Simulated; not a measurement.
# OF2 (oxygen difluoride): levels of theory compared

Aim: a comparison of 5 runs (BLYP/STO-3G, CAM-B3LYP/STO-3G, UB3LYP/STO-3G, r2SCAN0/STO-3G, BCCD(T)/STO-3G) of OF2 (oxygen difluoride). 

The results are computed with an electronic-structure code.

43 further runs of the same task are left out: 6 that didn't finish, 37 set aside as unsound or not needed.

**Experimental background.**

Oxygen difluoride, F₂O: measured properties of the free molecule

Oxygen difluoride is a bent molecule of C₂ᵥ symmetry, in which two equal single bonds join the fluorine atoms to a central oxygen that keeps two lone pairs. All values here are for the gas and come from reference works.

Microwave spectroscopy gives an equilibrium O–F distance of 1.4053 Å and an equilibrium F–O–F angle of 103.07° [6]. Another compilation lists 1.42 Å [5], an older value that is too long by about 0.015 Å. The angle hardly changes between compilations: 103.1° for the effective r₀ structure [4] and 103.2° [5].

Because the two fluorine atoms lie close to the axis of least inertia, the molecule is a near-prolate asymmetric top. Its rotational constants in the ground vibrational level are A₀ = 1.961 cm⁻¹, B₀ = 0.363 cm⁻¹ and C₀ = 0.306 cm⁻¹ [4].

Although the bonds are polar, the total dipole moment is small, listed as 0.297 D [7] and 0.30 D [8]. A further entry of 0.2 D [5] is old and coarse, and is too low.

The bonds are weak, and the molecule lies slightly above its elements in enthalpy. The formation enthalpy of the ideal gas at 0 K is 6.40 ± 0.38 kcal/mol [3]. The standard enthalpy of formation is given as 24.7 kJ/mol [1], or about 5.9 kcal/mol; an older compiled value at 298.15 K is 5.5 kcal/mol [2], which is somewhat low. The step from 6.40 to 5.9 kcal/mol is about what the heat contents of the molecule and its elements require between 0 K and room temperature. Zero-point energy matters here: it raises the 0 K formation enthalpy by roughly 0.7 kcal/mol over the static reaction energy, which is more than the quoted uncertainty.

Sources

[1] a printed reference work, on thermochemical data of elements and inorganic compounds
[2] a printed reference work, on heats and free energies of formation, inorganic compounds
[3] a printed reference work, on enthalpies of formation of small gas molecules
[4] a printed reference work, on rotational constants and geometry of small molecules
[5] a printed reference work, on dipole moments and bond data of small molecules
[6] a printed reference work, on gas-phase molecular structures of inorganic molecules
[7] a printed reference work, on dielectric and surface properties of inorganic substances
[8] a printed reference work, on bond lengths and dipole moments of small molecules

This is context; the session makes no direct comparison.

## (1) The structure to begin with

OF2: 3 atoms, total charge 0, spin state singlet. As SMILES, `FOF`. The O2–F1 distance was set to 2.071 Å, away from the relaxed value. At this shape a bond of the SMILES string is far longer than usual.

Bond lengths: O2–F3 1.381 Å. A long bond or contact: F1–O2 2.071 Å.

## (2) A single-point energy at BLYP/STO-3G (run 1)

input.yaml

```yaml
basis:
  gaussian:
    orbitals: STO-3G
crystal:
  periodic: [false, false, false]
  atoms:
    - {symbol: F, position_ang: [1.429675, -0.791895, 0.701385]}
    - {symbol: O, position_ang: [0.000520, 0.563910, 0.062040]}
    - {symbol: F, position_ang: [-0.953810, -0.223960, -0.550310]}
hamiltonian:
  xc: {name: BLYP}
accuracy: high
```

On the command line:

```console
$ dft run input.yaml --threads 1 --pin off --max-ram 3480MiB --events-out events.jsonl --progress --plain --runs-dir runs
```

Output:

```text
Warning: RAYON_NUM_THREADS=1 ignored (pool sized by the plan → 1); use --threads N
Functional definition: BLYP
  name "BLYP"
  parameter beta = 0.0042
  parameter a = 0.04918
  parameter b = 0.132
  parameter c = 0.2533
  parameter d = 0.349
  exchange = b88_x(beta = beta)
  correlation = lyp_c(a = a, b = b, c = c, d = d)
241 factors; integrals over basis functions are off by at most 4.5e-8 eV
mean field evaluation 1: about -7358.3801 eV, gradient 3.5e1 eV
mean field evaluation 2: about -7213.9116 eV, gradient 1.3e1 eV
mean field evaluation 4: about -7347.9502 eV, gradient 2.0e1 eV
mean field evaluation 8: about -7365.2171 eV, gradient 5.2e-2 eV
mean field evaluation 16: about -7360.1049 eV, gradient 2.5e1 eV
mean field -7365.17450044 eV, -270.6651705966 hartree, gradient 2.6e-8 eV, S^2 0.000000; 0 other end points of the search recorded, 0 dependent functions left out
reference -7365.17451826 eV, -270.6651712513 hartree; 13, 13 occupied and 2, 2 virtual orbitals, 241 factors
Total energy: -7365.17451826 eV, -270.6651712513 hartree
```

It took 0.42 s on 1 thread of Intel Xeon 6975P-C (Granite Rapids), shared host.

## (3) The energy at CAM-B3LYP/STO-3G (run 2)

input.yaml: that of step 2 with these lines changed.

```diff
@@ -1,4 +1 @@
-basis:
-  gaussian:
-    orbitals: STO-3G
 crystal:
@@ -9,4 +6,7 @@
     - {symbol: F, position_ang: [-0.953810, -0.223960, -0.550310]}
+basis:
+  gaussian:
+    orbitals: STO-3G
 hamiltonian:
-  xc: {name: BLYP}
+  xc: {name: CAM-B3LYP}
 accuracy: high
```

On the command line:

```console
$ dft run input.yaml --threads 1 --pin off --max-ram 3480MiB --events-out events.jsonl --progress --plain --runs-dir runs
```

Output:

```text
Warning: RAYON_NUM_THREADS=1 ignored (pool sized by the plan → 1); use --threads N
Functional definition: CAM-B3LYP
  name "CAM-B3LYP"
  parameter alpha = 0.19
  parameter beta = 0.46
  parameter omega = 0.33/bohr
  parameter ac = 0.81
  exchange = (1 - alpha - beta)*b88_x + beta*b88_x_sr(omega) + alpha*exact_x + beta*exact_x_lr(omega)
  correlation = (1 - ac)*vwn5_c + ac*lyp_c
241 factors; integrals over basis functions are off by at most 4.5e-8 eV
118 factors; integrals over basis functions are off by at most 2.3e-9 eV
mean field evaluation 1: about -7355.5326 eV, gradient 2.9e1 eV
mean field evaluation 2: about -7221.8047 eV, gradient 6.4e1 eV
mean field evaluation 4: about -7353.0164 eV, gradient 2.5e1 eV
mean field evaluation 8: about -7363.1062 eV, gradient 2.2e-1 eV
mean field -7363.10639235 eV, -270.5891690260 hartree, gradient 1.6e-8 eV, S^2 0.000000; 0 other end points of the search recorded, 0 dependent functions left out
reference -7363.10639865 eV, -270.5891692577 hartree; 13, 13 occupied and 2, 2 virtual orbitals, 241 factors
Total energy: -7363.10639865 eV, -270.5891692577 hartree
```

It took 0.45 s on 1 thread of Intel Xeon 6975P-C (Granite Rapids), shared host.

Run 3 isn't shown in full; the table further down has it.

## (4) A single-point energy at r2SCAN0/STO-3G (run 4)

run.yaml

```yaml
crystal:
  periodic: [false, false, false]
  atoms:
    - {symbol: F, position_ang: [1.429675, -0.791895, 0.701385]}
    - {symbol: O, position_ang: [0.000520, 0.563910, 0.062040]}
    - {symbol: F, position_ang: [-0.953810, -0.223960, -0.550310]}
basis:
  gaussian: {orbitals: STO-3G}
accuracy: high
hamiltonian: {xc: {name: r2SCAN0}}
total_charge: 0
magnetization: {spin_polarized: false}
```

On the command line:

```console
$ dft run run.yaml --threads 1 --pin off --max-ram 3480MiB --events-out events.jsonl --progress --plain --runs-dir runs
```

Output:

```text
Warning: RAYON_NUM_THREADS=1 ignored (pool sized by the plan → 1); use --threads N
Functional definition: r2SCAN0
  name "r2SCAN0"
  parameter a = 0.25
  parameter k0 = 0.174
  parameter k1 = 0.065
  parameter a1 = 4.9479
  exchange = (1 - a)*r2scan_x(k0 = k0, k1 = k1, a1 = a1) + a*exact_x
  correlation = r2scan_c
241 factors; integrals over basis functions are off by at most 4.5e-8 eV
mean field evaluation 1: about -7356.1497 eV, gradient 2.8e1 eV
mean field evaluation 2: about -7219.5679 eV, gradient 4.7e1 eV
mean field evaluation 4: about -7350.9554 eV, gradient 1.9e1 eV
mean field evaluation 8: about -7363.5181 eV, gradient 2.2e-1 eV
mean field -7363.51826564 eV, -270.6043050905 hartree, gradient 1.4e-8 eV, S^2 0.000000; 0 other end points of the search recorded, 0 dependent functions left out
reference -7363.51826571 eV, -270.6043050928 hartree; 13, 13 occupied and 2, 2 virtual orbitals, 241 factors
Total energy: -7363.51826571 eV, -270.6043050928 hartree
```

Run time: 0.81 s. Hardware: 1 thread of Intel Xeon 6975P-C (Granite Rapids), shared host; peak memory 0.13 GiB.

## (5) A single-point energy at BCCD(T)/STO-3G (run 5)

molecule.yaml

```yaml
basis:
  gaussian:
    orbitals: STO-3G
crystal:
  periodic: [false, false, false]
  atoms:
    - {symbol: F, position_ang: [1.429675, -0.791895, 0.701385]}
    - {symbol: O, position_ang: [0.000520, 0.563910, 0.062040]}
    - {symbol: F, position_ang: [-0.953810, -0.223960, -0.550310]}
correlation:
  method: bccd_t
  frozen_orbitals: {F: 1, O: 1}
accuracy: high
scf:
  omitted_lower_state_checks: [cluster_reference, increment]
```

On the command line:

```console
$ dft run molecule.yaml --threads 1 --pin off --max-ram 3480MiB --events-out events.jsonl --progress --plain --runs-dir runs
```

Output, shortened:

```text
Warning: RAYON_NUM_THREADS=1 ignored (pool sized by the plan → 1); use --threads N
Functional definition: HF
  name "HF"
[...]
241 factors; integrals over basis functions are off by at most 4.5e-8 eV
[...]
mean field -7335.44861385 eV, -269.5727644134 hartree, gradient 1.1e-8 eV, S^2 0.000000; 0 other end points of the search recorded, 0 dependent functions left out; unrestricted orbitals would lower it
3 core orbitals not correlated: weight in the atoms' cores, before any rotation towards them, 1.000 or more for the frozen orbitals, at most 0.000 for the correlated occupied ones
reference -7335.44861385 eV, -269.5727644134 hartree; 10, 10 occupied and 2, 2 virtual orbitals, 241 factors
second order -5.46055681 eV of doubles, -0.00000000 eV of singles
cycle   1  -4.50753600 eV  change    -1.7e0 eV  update   1.5e-1
[...]
cycle  44  -7.77314820 eV  change   -1.2e-9 eV  update  5.6e-10
perturbative correction -0.19074105 eV, -0.0070096041 hartree
WARN: these amplitudes may be one of several solutions (largest doubles amplitude 0.65, level shift 13.90 eV)
Total energy: -7343.41250310 eV, -269.8654319452 hartree
Checks for a lower state left out: cluster_reference, increment
```

Wall time 0.14 s (1 thread of Intel Xeon 6975P-C (Granite Rapids), shared host).

## (6) Overview of the runs

| run | level | frozen core orbitals | energy (Eh) | wall time |
| --- | --- | --- | --- | --- |
| 1 | BLYP/STO-3G | – | -270.665171 | 0.42 s |
| 2 | CAM-B3LYP/STO-3G | – | -270.589169 | 0.45 s |
| 3 | UB3LYP/STO-3G | – | -270.725523 | 2.3 s |
| 4 | r2SCAN0/STO-3G | – | -270.604305 | 0.81 s |
| 5 | BCCD(T)/STO-3G | 3 | -269.865432 | 0.14 s |

## (7) Outcome

| quantity | value |
| --- | --- |
| run 5: total energy | -269.86543 Eh |
| run 5: correlation energy (3 core orbitals frozen) | -292.7 mEh |
| run 5: (T) correction | -7.01 mEh |

What this shows: Totals of different functionals can't be ranked against each other. In run 5 the log says that unrestricted orbitals would lower the reference, so the values rest on an unstable closed-shell determinant (other closed-shell runs at this shape may share the fault). In runs 1, 2, 3, 4, 5 the basis is minimal, so the values are rough. Spin contamination of the reference: run 3 ⟨S²⟩ = 0.80. Where it is this large, the reference is a mixture of spin states, and values that rest on it are in doubt. All runs together took 4.1 s, the longest 2.3 s.
